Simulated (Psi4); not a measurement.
**SiH3Br (SMILES [SiH3]Br), step by step**

Wanted: a geometry optimisation (B3LYP/6-31G*), then vibrational wavenumbers, then the energy (MP2/cc-pVTZ), then the excited states (TDA-B3LYP/6-31G*) of SiH3Br. 

The results are computed with Psi4 1.11.

**Experimental background.**

All values here refer to gaseous SiH₃Br and are taken from reference compilations.

Microwave spectroscopy gives the Si–Br bond length. One compilation lists 2.210 Å [4]; another lists 2.209 Å [3], an old value that is labelled as an equilibrium length but is probably an effective one. An effective length includes zero-point motion and would normally exceed the minimum-energy distance by a few thousandths of an ångström, more than the difference between the two entries.

Four of the molecule's six fundamentals, all from vibrational spectroscopy, are given here. The two Si–H stretches nearly coincide, with the symmetric ν₁ (a₁) at 2200 cm⁻¹ and the degenerate ν₄ (e) at 2196 cm⁻¹ [2]. The symmetric SiH₃ deformation ν₂ (a₁) lies at 930 cm⁻¹, and the Si–Br stretch ν₃ (a₁) at 430 cm⁻¹ [2]. These are observed transitions, not harmonic frequencies. Anharmonicity matters most for the Si–H stretches, whose harmonic wavenumbers lie higher by roughly 80 cm⁻¹, far more than the separation of ν₁ and ν₄.

Gas-phase measurement of the electric dipole moment gives a total of 1.33 ± 0.03 D [1].

Photoelectron spectroscopy of the gas gives a Si 2p binding energy of 108.0 eV [5], quoted as one energy for the 2p level as a whole.

Sources

[1] a printed reference work, on gas-phase electric dipole moments of inorganic molecules
[2] a printed reference work, on vibrational frequencies of small polyatomic molecules
[3] a printed reference work, on microwave rotational spectra and molecular bond lengths
[4] a printed reference work, on gas-phase molecular structures of inorganic molecules
[5] a printed reference work, on core-level binding energies from photoelectron spectroscopy

The runs below aren't set against these values.

## Step 1: Starting point

SiH3Br has 5 atoms, charge 0, and is taken as a singlet. SMILES: `[SiH3]Br`. All atoms were displaced at random from a relaxed shape. The run starts from this shape.

Bond lengths: Si1–Br2 2.150 Å, Si1–H3 1.477 Å, Si1–H4 1.503 Å, Si1–H5 1.561 Å. Angles: Br2–Si1–H3 108.9°, Br2–Si1–H4 109.6°, Br2–Si1–H5 104.8°, H3–Si1–H4 111.1°, H3–Si1–H5 111.8°, H4–Si1–H5 110.6°.

## Step 2: A structure relaxation at B3LYP/6-31G(d) (density fitting with def2-universal-jkfit, Cartesian functions) (run 1)

brh3si.sdf

```

     RDKit          3D

  5  4  0  0  0  0  0  0  0  0999 V2000
   -0.1369    0.0486   -0.0705 Si  0  0  0  0  0  4  0  0  0  0  0  0
    1.8162   -0.6572    0.4879 Br  0  0  0  0  0  0  0  0  0  0  0  0
   -1.0504   -0.1096    1.0797 H   0  0  0  0  0  0  0  0  0  0  0  0
   -0.6294   -0.7241   -1.2620 H   0  0  0  0  0  0  0  0  0  0  0  0
    0.0739    1.5510   -0.4399 H   0  0  0  0  0  0  0  0  0  0  0  0
  2  1  1  0
  3  1  1  0
  4  1  1  0
  5  1  1  0
M  END
$$$$
```

brh3si.py

```python
import psi4
from rdkit import Chem

psi4.set_memory(1600000000)
psi4.set_num_threads(1)
psi4.core.set_output_file('output.dat', False)

rd = Chem.SDMolSupplier('brh3si.sdf', removeHs=False, sanitize=False)[0]
xyz = rd.GetConformer().GetPositions()
atoms = '\n'.join(f'{a.GetSymbol()} {x:.4f} {y:.4f} {z:.4f}' for a, (x, y, z) in zip(rd.GetAtoms(), xyz))
geom = psi4.geometry('0 1\n' + atoms + '\nsymmetry c1')

psi4.set_options(dict(basis='6-31G*', reference='rks', geom_maxiter=60, df_basis_scf='def2-universal-jkfit'))

E, wfn = psi4.optimize("b3lyp", return_wfn=True)
print('E =', round(E, 9))
geom.save_xyz_file('final.xyz', False)
for k, v in sorted(psi4.core.scalar_variables().items()):
    print(f'{k:45s} {v:18.10f}')
```

Command:

```bash
$ python brh3si.py
```

output.dat:

```text
[...]
  Running in c1 symmetry.
[...]
  Nuclear repulsion =  154.530678694658320
[...]
  Multiplicity = 1
[...]
  Nalpha       = 26
  Nbeta        = 26
[...]
    Number of basis functions: 60
[...]
   @DF-RKS iter   1: -2864.87266080757263   -1.34616e+00   2.71567e-02 ADIIS/DIIS
[...]
   @DF-RKS iter   6: -2865.21523502507171    0.00000e+00   4.15232e-09 DIIS
[...]
  @DF-RKS Final Energy: -2865.21523502507171
   => Energetics <=
    Nuclear Repulsion Energy =            149.1908087920950550
    One-Electron Energy =               -4281.9132640463922144
    Two-Electron Energy =                1358.6737964483118049
    DFT Exchange-Correlation Energy =     -91.1665762190858544
    Empirical Dispersion Energy =           0.0000000000000000
    VV10 Nonlocal Energy =                  0.0000000000000000
    Total Energy =                      -2865.2152350250717063
[...]
 Multipole Moments:
 ------------------------------------------------------------------------------------
     Multipole            Electronic (a.u.)      Nuclear  (a.u.)        Total (a.u.)
 ------------------------------------------------------------------------------------
 L = 1.  Multiply by 2.5417464519 to convert [e a0] to [Debye]
 Dipole X            :          9.5534372          -10.1648034           -0.6113663
 Dipole Y            :         -3.7413115            3.9803951            0.2390836
 Dipole Z            :          2.7945872           -2.9731637           -0.1785765
 Magnitude           :                                                    0.6803082
[...]
  -Total Gradient:
     Atom            X                  Y                   Z
    ------   -----------------  -----------------  -----------------
       1       -0.000040648028    -0.000021445755     0.000019834608
       2        0.000021301943    -0.000012143234    -0.000004423388
       3        0.000025265697     0.000014163001     0.000012749502
       4        0.000043503895     0.000007414186    -0.000011614618
       5        0.000009180378    -0.000010713798    -0.000000025610
[...]
    Final optimized geometry and variables:
    Molecular point group: c1
    Full point group: C1
    Geometry (in Angstrom), charge = 0, multiplicity = 1:
    SI          -1.437957131620     0.562989628734    -0.420505914851
    BR           0.581099285558    -0.227520401523     0.169940360161
    H           -2.361702740451     0.403476539504     0.726981836459
    H           -1.924995331328    -0.210850888752    -1.586452883509
    H           -1.299359413842     1.995067951687    -0.774689224016
[...]
```

The script printed:

```text
Some dependencies such as QCElemental have not yet finished migration to pydantic v2. If issues are encountered please downgrade pydantic or upgrade QCElemental as appropriate
	Previous geometry is closer to target in internal coordinates, so using that one.

	Best geometry has RMS(Delta(q)) = 4.05e-07

Optimizer: Optimization complete!
E = -2865.215235025
CURRENT ENERGY                                  -2865.2152350251
CURRENT REFERENCE ENERGY                        -2865.2152350251
DD SOLVATION ENERGY                                 0.0000000000
DFT FUNCTIONAL TOTAL ENERGY                     -2865.2152350251
DFT TOTAL ENERGY                                -2865.2152350251
DFT VV10 ENERGY                                     0.0000000000
DFT XC ENERGY                                     -91.1665762191
GRID ELECTRONS ALPHA                               26.0000059122
GRID ELECTRONS BETA                                26.0000059122
GRID ELECTRONS TOTAL                               52.0000118244
NUCLEAR REPULSION ENERGY                          149.1908087921
ONE-ELECTRON ENERGY                             -4281.9132640464
OPTIMIZATION ITERATIONS                             6.0000000000
PCM POLARIZATION ENERGY                             0.0000000000
PE ENERGY                                           0.0000000000
SCF ITERATION ENERGY                            -2865.2152350251
SCF ITERATIONS                                      6.0000000000
SCF TOTAL ENERGY                                -2865.2152350251
TWO-ELECTRON ENERGY                              1358.6737964483
XC GRID RADIAL POINTS                              75.0000000000
XC GRID SPHERICAL POINTS                          302.0000000000
XC GRID TOTAL POINTS                           107925.0000000000
```

It took 34 s on 1 thread of Intel Xeon Platinum 8259CL at 2.50GHz (Skylake/Cascade Lake), shared host; peak memory 0.45 GiB.

Step by step:

```
step  energy from the first frame kept (eV)  largest force (eV/Å)
   0                                 0.0000                2.1364
   1                                -0.1422                0.2909
   2                                -0.1465                0.0858
   3                                -0.1470                0.0428
   4                                -0.1471                0.0144
   5                                -0.1471                0.0026
```

After the run. Bond lengths: Si1–Br2 2.247 Å, Si1–H3 1.482 Å, Si1–H4 1.482 Å, Si1–H5 1.482 Å. Angles: Br2–Si1–H3 108.6°, Br2–Si1–H4 108.6°, Br2–Si1–H5 108.6°, H3–Si1–H4 110.4°, H3–Si1–H5 110.3°, H4–Si1–H5 110.3°.

## Step 3: The harmonic vibrations at B3LYP/6-31G(d) (density fitting with def2-universal-jkfit, Cartesian functions) (run 2)

job.in

```
memory 1.6 GB

molecule {
  0 1
  Si    -0.183549     0.110087    -0.093857
  Br     1.835508    -0.680424     0.496589
  H     -1.107294    -0.049427     1.053631
  H     -0.670587    -0.663754    -1.259804
  H     -0.044951     1.542165    -0.448041
}

set {
  reference                  rks
  t                          600.0
  rotational_symmetry_number 3
  df_basis_scf               def2-universal-jkfit
}

frequency('b3lyp/6-31G*')
print_variables()
```

Command:

```bash
$ psi4 job.in job.out -n 1
```

job.out:

```text
[...]
  Running in c1 symmetry.
[...]
  Nuclear repulsion =  149.190765960234103
[...]
  Multiplicity = 1
[...]
  Nalpha       = 26
  Nbeta        = 26
[...]
    Number of basis functions: 60
[...]
   @DF-RKS iter   1: -2864.87556255894651   -1.41050e+00   2.71831e-02 ADIIS/DIIS
[...]
   @DF-RKS iter  10: -2865.21523413372915   -4.54747e-13   2.02833e-09 DIIS
[...]
  @DF-RKS Final Energy: -2865.21523413372915
   => Energetics <=
    Nuclear Repulsion Energy =            149.1953553896891549
    One-Electron Energy =               -4281.9226540175413902
    Two-Electron Energy =                1358.6788447063822787
    DFT Exchange-Correlation Energy =     -91.1667802122591269
    Empirical Dispersion Energy =           0.0000000000000000
    VV10 Nonlocal Energy =                  0.0000000000000000
    Total Energy =                      -2865.2152341337291546
[...]
  -Total Gradient:
     Atom            X                  Y                   Z
    ------   -----------------  -----------------  -----------------
       1       -0.000195265050    -0.000381432163    -0.000294547841
       2        0.000018297127    -0.000023919681    -0.000008051064
       3        0.000009543433    -0.000040049693    -0.000007727615
       4        0.000202579195     0.000291079586     0.000419958134
       5        0.000023643153     0.000131745352    -0.000092933829
[...]
  ==> Harmonic Vibrational Analysis <==
[...]
  Freq [cm^-1]                 417.5284            617.0694            628.7641
[...]
  IR activ [km/mol]            41.2412             16.0896             17.4136
[...]
  Freq [cm^-1]                 943.2813            945.6092            953.7847
[...]
  IR activ [km/mol]            312.1049            105.3501            77.8683
[...]
  Freq [cm^-1]                2269.3235           2288.1273           2288.7470
[...]
  IR activ [km/mol]            75.7070             129.7152            129.7166
[...]
  Total E_0, Enthalpy at 0 [K]                                                        -2865.18937273 [Eh]
[...]
  Total H, Enthalpy at  600.00 [K]                                                    -2865.17740343 [Eh]
[...]
  Total G, Gibbs energy at  600.00 [K]                                                -2865.24761932 [Eh]
[...]
```

The script printed:

```text
Warning: used thermodynamics relations inappropriate for low-frequency modes: ['417.5284' '617.0694']
```

It took 2.6 min on 1 thread of Intel Xeon Platinum 8259CL at 2.50GHz (Skylake/Cascade Lake), shared host; peak memory 0.44 GiB.

## Step 4: A single-point energy at MP2/cc-pVTZ (density fitting with def2-universal-jkfit, density fitting for correlation) (run 3)

brh3si.dat

```
memory 1.6 GB

molecule geom {
  0 1
  Si    -0.183549     0.110087    -0.093857
  Br     1.835508    -0.680424     0.496589
  H     -1.107294    -0.049427     1.053631
  H     -0.670587    -0.663754    -1.259804
  H     -0.044951     1.542165    -0.448041
  symmetry c1
}

set {
  basis cc-pVTZ
  freeze_core true
  df_basis_scf def2-universal-jkfit
}

e, wfn = energy('mp2', return_wfn=True)
```

Command:

```bash
$ psi4 -i brh3si.dat -o brh3si.out -n 1
```

brh3si.out:

```text
[...]
  Running in c1 symmetry.
[...]
  Nuclear repulsion =  149.190765960234103
[...]
  Multiplicity = 1
[...]
  Nalpha       = 26
  Nbeta        = 26
[...]
    Number of basis functions: 119
[...]
   @DF-RHF iter   1: -2863.01166189336845   -1.90152e+00   7.89665e-03 ADIIS/DIIS
[...]
   @DF-RHF iter  10: -2863.19810606504734   -1.95541e-11   2.58020e-09 DIIS
[...]
    Orbital Energies [Eh]
    ---------------------
    Doubly Occupied:
       1A   -490.016008     2A    -68.828838     3A    -65.156769
       4A    -58.511605     5A    -58.510844     6A    -58.510844
       7A     -9.830408     8A     -7.440465     9A     -7.436252
      10A     -7.436252    11A     -6.173278    12A     -4.279818
      13A     -4.278952    14A     -4.278951    15A     -3.183145
      16A     -3.180979    17A     -3.180979    18A     -3.175778
      19A     -3.175778    20A     -1.012901    21A     -0.728565
      22A     -0.519495    23A     -0.519419    24A     -0.489424
      25A     -0.418594    26A     -0.418585
[...]
  @DF-RHF Final Energy: -2863.19810606504734
   => Energetics <=
    Nuclear Repulsion Energy =            149.1907659602341027
    One-Electron Energy =               -4283.3918906678172789
    Two-Electron Energy =                1271.0030186425358352
    Total Energy =                      -2863.1981060650477957
[...]
 Multipole Moments:
 ------------------------------------------------------------------------------------
     Multipole            Electronic (a.u.)      Nuclear  (a.u.)        Total (a.u.)
 ------------------------------------------------------------------------------------
 L = 1.  Multiply by 2.5417464519 to convert [e a0] to [Debye]
 Dipole X            :          9.5834379          -10.1648049           -0.5813670
 Dipole Y            :         -3.7530714            3.9803976            0.2273262
 Dipole Z            :          2.8033891           -2.9731630           -0.1697738
 Magnitude           :                                                    0.6469064
[...]
```

It took 15 s on 1 thread of Intel Xeon Platinum 8259CL at 2.50GHz (Skylake/Cascade Lake), shared host; peak memory 0.63 GiB.

## Step 5: The vertical excitations at TDA-B3LYP/6-31G(d) (density fitting with def2-universal-jkfit, Cartesian functions, save jk yes) (run 4)

brh3si.xyz

```xyz
5
BrH3Si
Si    -0.183549     0.110087    -0.093857
Br     1.835508    -0.680424     0.496589
H     -1.107294    -0.049427     1.053631
H     -0.670587    -0.663754    -1.259804
H     -0.044951     1.542165    -0.448041
```

job.py

```python
import psi4

psi4.set_memory(1600000000)
psi4.set_num_threads(1)
psi4.core.set_output_file('run.log', False)

with open('brh3si.xyz') as f:
    atoms = ''.join(f.readlines()[2:])
geom = psi4.geometry('0 1\n' + atoms + 'symmetry c1')

psi4.set_options({
    'basis': '6-31G*',
    'save_jk': True,
    'df_basis_scf': 'def2-universal-jkfit',
})

from psi4.driver.procrouting.response.scf_response import tdscf_excitations
e_tot, wfn = psi4.energy('B3LYP', return_wfn=True)
states = tdscf_excitations(wfn, states=6, tda=True)
for k, s in enumerate(states, 1):
    print(f"root {k}: {s['EXCITATION ENERGY'] * 27.211386:.4f} eV  f = {s['OSCILLATOR STRENGTH (LEN)']:.4f}  {s['SYMMETRY']}")
print(f'total energy {e_tot:.8f} hartree = {e_tot * 27.211386:.5f} eV')
```

Command:

```bash
$ python job.py
```

run.log:

```text
[...]
  Running in c1 symmetry.
[...]
  Nuclear repulsion =  149.190765960234103
[...]
  Multiplicity = 1
[...]
  Nalpha       = 26
  Nbeta        = 26
[...]
    Number of basis functions: 60
[...]
   @DF-RKS iter   1: -2864.87556256074276   -1.41050e+00   2.71831e-02 DIIS/ADIIS
[...]
   @DF-RKS iter   7: -2865.21523501941783   -4.94392e-08   6.92119e-07 DIIS
[...]
    Orbital Energies [Eh]
    ---------------------
    Doubly Occupied:
       1A   -482.856568     2A    -66.175723     3A    -62.515884
       4A    -56.336057     5A    -56.333596     6A    -56.333596
       7A     -8.703319     8A     -6.531012     9A     -6.521951
      10A     -6.521950    11A     -5.325893    12A     -3.686381
      13A     -3.682993    14A     -3.682990    15A     -2.625104
      16A     -2.622433    17A     -2.622433    18A     -2.615253
      19A     -2.615235    20A     -0.780059    21A     -0.555480
      22A     -0.383959    23A     -0.383894    24A     -0.372854
      25A     -0.296700    26A     -0.296693
[...]
  @DF-RKS Final Energy: -2865.21523501941783
   => Energetics <=
    Nuclear Repulsion Energy =            149.1907659602341027
    One-Electron Energy =               -4281.9128077376335568
    Two-Electron Energy =                1358.6733599151793896
    DFT Exchange-Correlation Energy =     -91.1665531571973702
    Empirical Dispersion Energy =           0.0000000000000000
    VV10 Nonlocal Energy =                  0.0000000000000000
    Total Energy =                      -2865.2152350194178325
[...]
 Multipole Moments:
 ------------------------------------------------------------------------------------
     Multipole            Electronic (a.u.)      Nuclear  (a.u.)        Total (a.u.)
 ------------------------------------------------------------------------------------
 L = 1.  Multiply by 2.5417464519 to convert [e a0] to [Debye]
 Dipole X            :          9.5534389          -10.1648049           -0.6113660
 Dipole Y            :         -3.7413133            3.9803976            0.2390844
 Dipole Z            :          2.7945871           -2.9731630           -0.1785758
 Magnitude           :                                                    0.6803081
[...]
                                    Excitation Energy         Total Energy        Oscillator Strength             Rotatory Strength
[...]
Excited State    1 (1 A):   0.23129 au   197.00 nm f = 0.0087
[...]
Excited State    3 (1 A):   0.30609 au   148.86 nm f = 0.0000
[...]
Excited State    4 (1 A):   0.31051 au   146.74 nm f = 0.0054
[...]
Excited State    5 (1 A):   0.31054 au   146.72 nm f = 0.0037
[...]
Excited State    6 (1 A):   0.31069 au   146.65 nm f = 0.0279
[...]
```

Standard output:

```text
root 1: 6.2936 eV  f = 0.0087  A
root 2: 6.2938 eV  f = 0.0087  A
root 3: 8.3291 eV  f = 0.0000  A
root 4: 8.4495 eV  f = 0.0054  A
root 5: 8.4503 eV  f = 0.0037  A
root 6: 8.4543 eV  f = 0.0279  A
total energy -2865.21523502 hartree = -77966.47773 eV
```

Wall time 16 s (1 thread of Intel Xeon Platinum 8259CL at 2.50GHz (Skylake/Cascade Lake), shared host); peak memory 0.37 GiB.

The roots found:

```
excited state  energy (eV)  strength  label
            1        6.294    0.0087    A 1
            2        6.294    0.0087    A 1
            3        8.329    0.0000    A 1
            4        8.450    0.0054    A 1
            5        8.450    0.0037    A 1
            6        8.454    0.0279    A 1
```

## Step 6: Outcome

| quantity | value |
| --- | --- |
| run 1, B3LYP/6-31G*: total energy at the end | -2865.21524 Eh |
| run 1, B3LYP/6-31G*: dipole moment | 1.73 D |
| run 1, B3LYP/6-31G*: HOMO energy | -8.07 eV |
| run 1, B3LYP/6-31G*: LUMO energy | -0.67 eV |
| run 1, B3LYP/6-31G*: HOMO–LUMO gap | 7.40 eV |
| run 2, B3LYP/6-31G*: lowest harmonic wavenumber | 418 cm⁻¹ |
| run 2, B3LYP/6-31G*: highest harmonic wavenumber | 2289 cm⁻¹ |
| run 2, B3LYP/6-31G*: zero-point energy | 67.9 kJ/mol |
| run 2, B3LYP/6-31G*: ideal-gas entropy at 600 K (symmetry number 3 as used) | 73.4 cal/(mol K) |
| run 3, MP2/cc-pVTZ: total energy | -2863.55242 Eh |
| run 3, MP2/cc-pVTZ: HOMO energy (Hartree–Fock orbitals) | -11.39 eV |
| run 3, MP2/cc-pVTZ: LUMO energy (Hartree–Fock orbitals) | 2.78 eV |
| run 3, MP2/cc-pVTZ: HOMO–LUMO gap (Hartree–Fock orbitals) | 14.17 eV |
| run 3, MP2/cc-pVTZ: correlation energy (14 core orbitals frozen) | -354.3 mEh |
| run 4, TDA-B3LYP/6-31G*: ground-state or mean-field energy | -2865.21524 Eh |
| run 4, TDA-B3LYP/6-31G*: dipole moment (B3LYP Kohn–Sham density) | 1.73 D |
| run 4, TDA-B3LYP/6-31G*: HOMO energy (B3LYP Kohn–Sham orbitals) | -8.07 eV |
| run 4, TDA-B3LYP/6-31G*: LUMO energy (B3LYP Kohn–Sham orbitals) | -0.67 eV |
| run 4, TDA-B3LYP/6-31G*: HOMO–LUMO gap (B3LYP Kohn–Sham orbitals) | 7.40 eV |
| run 4, TDA-B3LYP/6-31G*: lowest excitation energy | 6.29 eV |

What this shows: The optimisation (run 1, B3LYP/6-31G*) took 6 steps and changed the energy by -0.147 eV. All 9 modes (run 2, B3LYP/6-31G*) are real, so the shape is a minimum at this level. The brightest of the 6 transitions from the ground state lies at 8.45 eV (147 nm, f = 0.028); the lowest, at 6.29 eV, has f = 0.009. The basis has no diffuse functions, so Rydberg states are missing or pushed up, and the true lowest state may lie lower. Roots above 8.1 eV lie over the negative of the HOMO energy, where those of Rydberg kind are poorly described; valence roots are less touched.
